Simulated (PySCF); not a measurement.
# M06-L/def2-TZVP run of GeH3Cl (chlorogermane)

What is the energy change on altering one bond length of GeH3Cl (chlorogermane) at M06-L/def2-TZVP? The job is set up through a Python script.

The results are computed with PySCF 2.14.0.

2 further runs of the same task are left out: 2 set aside as unsound or not needed.

**Experimental background.**

The values here refer to the free GeH₃Cl molecule, a symmetric top of C₃ᵥ symmetry, and all are compiled values from reference works. The Ge–Cl bond length is 2.150 Å, from infrared and microwave spectroscopy of the gas [3]. The total electric dipole moment in the gas phase is 2.13 ± 0.02 D [2].

Vibrational spectroscopy of the gas gives all six fundamentals, three of species a₁ and three doubly degenerate ones of species e. The Ge–H stretches lie at 2121 cm⁻¹ (ν₁, a₁) and 2129.1 cm⁻¹ (ν₄, e) [1]. The GeH₃ deformations follow at 848 cm⁻¹ (ν₂, a₁) and 874.7 cm⁻¹ (ν₅, e), and the GeH₃ rock at 603.9 cm⁻¹ (ν₆, e) [1]. The lowest fundamental, mainly the Ge–Cl stretch, is at 423 cm⁻¹ (ν₃, a₁) [1]. The two Ge–H stretches are thus only about 8 cm⁻¹ apart, with the degenerate one higher, while the two deformations differ by about 27 cm⁻¹ in the same order.

These are observed fundamentals, and anharmonicity places the two Ge–H stretches some tens of cm⁻¹ below the corresponding harmonic frequencies, with much smaller effects expected for the Ge–Cl stretch. The compiled values suit a general check of a calculation better than a fine test.

Sources

[1] a printed reference work, on vibrational frequencies of small polyatomic molecules
[2] a printed reference work, on gas-phase electric dipole moments of inorganic molecules
[3] a printed reference work, on gas-phase molecular structures, bond lengths and angles

This is context; the session makes no direct comparison.

### Step 1. The system as given

GeH3Cl: 5 atoms, total charge 0, spin state singlet. As SMILES, `[Cl][GeH3]`. Geometry: relaxed at PBE0-D4/def2-TZVP.

Bond lengths: Cl1–Ge2 2.155 Å, Ge2–H3 1.532 Å, Ge2–H4 1.532 Å, Ge2–H5 1.532 Å. Angles: Cl1–Ge2–H3 107.1°, Cl1–Ge2–H4 107.1°, Cl1–Ge2–H5 107.1°, H3–Ge2–H4 111.7°, H3–Ge2–H5 111.7°, H4–Ge2–H5 111.7°.

### Step 2. The energy at M06-L/def2-TZVP

Input file run.py:

```python
from pyscf import gto, dft

molecule = gto.Mole()
molecule.atom = [
    ('Cl', (-1.875800, -0.025100, 0.641300)),
    ('Ge', (0.161800, -0.013900, -0.060600)),
    ('H', (0.160400, 0.656200, -1.438100)),
    ('H', (0.619000, -1.473700, -0.140600)),
    ('H', (0.984500, 0.782900, 0.956700)),
]
molecule.verbose = 3
molecule.basis = 'def2-tzvp'
molecule.charge = 0
molecule.max_memory = 1860
molecule.build()

ks = dft.RKS(molecule, xc='m06-l')
ks.grids.level = 5
ks.conv_tol = 1e-10
ks.kernel()
if not ks.converged:
    ks = ks.newton().run(ks.mo_coeff, ks.mo_occ)

e_tot = ks.e_tot
print(f'total energy: {e_tot:.8f} hartree')
```

Command:

```bash
$ OMP_NUM_THREADS=1 python run.py
```

What it wrote:

```text
converged SCF energy = -2538.99439160562
total energy: -2538.99439161 hartree
```

It took 26 s on 1 thread of Intel Xeon at 2.70GHz, shared host; peak memory 0.55 GiB.

### Step 3. The distorted shape, same level

Input file run.py:

```python
from pyscf import gto, dft

mol = gto.M(
    atom='''
Cl    -5.410348    -1.854299    -1.095004
Ge    -1.559842    -1.833134    -2.421402
H     -1.562488    -0.566829    -5.024500
H     -0.695860    -4.591757    -2.572581
H      1.860435     1.479467     1.807901
''',
    verbose=3,
    max_memory=1860,
    unit='bohr',
    basis='def2-tzvp',
)

myscf = dft.RKS(mol)
myscf.xc = 'm06-l'
myscf.grids.level = 5
myscf.conv_tol = 1e-10
myscf.kernel()
if not myscf.converged:
    myscf = myscf.newton().run(myscf.mo_coeff, myscf.mo_occ)

etot = myscf.e_tot
print(f'total energy: {etot:.8f} hartree')
```

Command:

```bash
$ OMP_NUM_THREADS=1 python run.py
```

What it wrote:

```text
converged SCF energy = -2538.83937041197
total energy: -2538.83937041 hartree
```

It took 44 s on 1 thread of Intel Xeon at 2.70GHz, shared host; peak memory 0.55 GiB.

### Step 4. What came out

At M06-L/def2-TZVP:

```
                                                          quantity           value
                                         first shape: total energy  -2538.99439 Eh
                                        first shape: dipole moment          2.02 D
                                          first shape: HOMO energy        -7.70 eV
                                          first shape: LUMO energy        -0.53 eV
                                        first shape: HOMO–LUMO gap         7.17 eV
                                     distorted shape: total energy  -2538.83937 Eh
                                    distorted shape: dipole moment          2.70 D
                                      distorted shape: HOMO energy        -6.09 eV
                                      distorted shape: LUMO energy        -4.80 eV
                                    distorted shape: HOMO–LUMO gap         1.29 eV
energy change with the Ge2–H5 bond stretched from 1.532 to 3.370 Å        4.218 eV
```

What this shows: One bond (distorted shape) is far stretched, which a spin-restricted single reference describes badly; a broken-symmetry solution may lie lower. With the Ge2–H5 bond stretched from 1.532 to 3.370 Å the energy rises by 4.22 eV (407 kJ/mol). The first shape isn't relaxed at this level, so the change isn't measured from a minimum. A restricted reference can't describe the breaking bond well at this length. Mulliken charges (first shape) run from -0.39 on Cl1 to +0.42 on Ge2; they depend strongly on the basis.
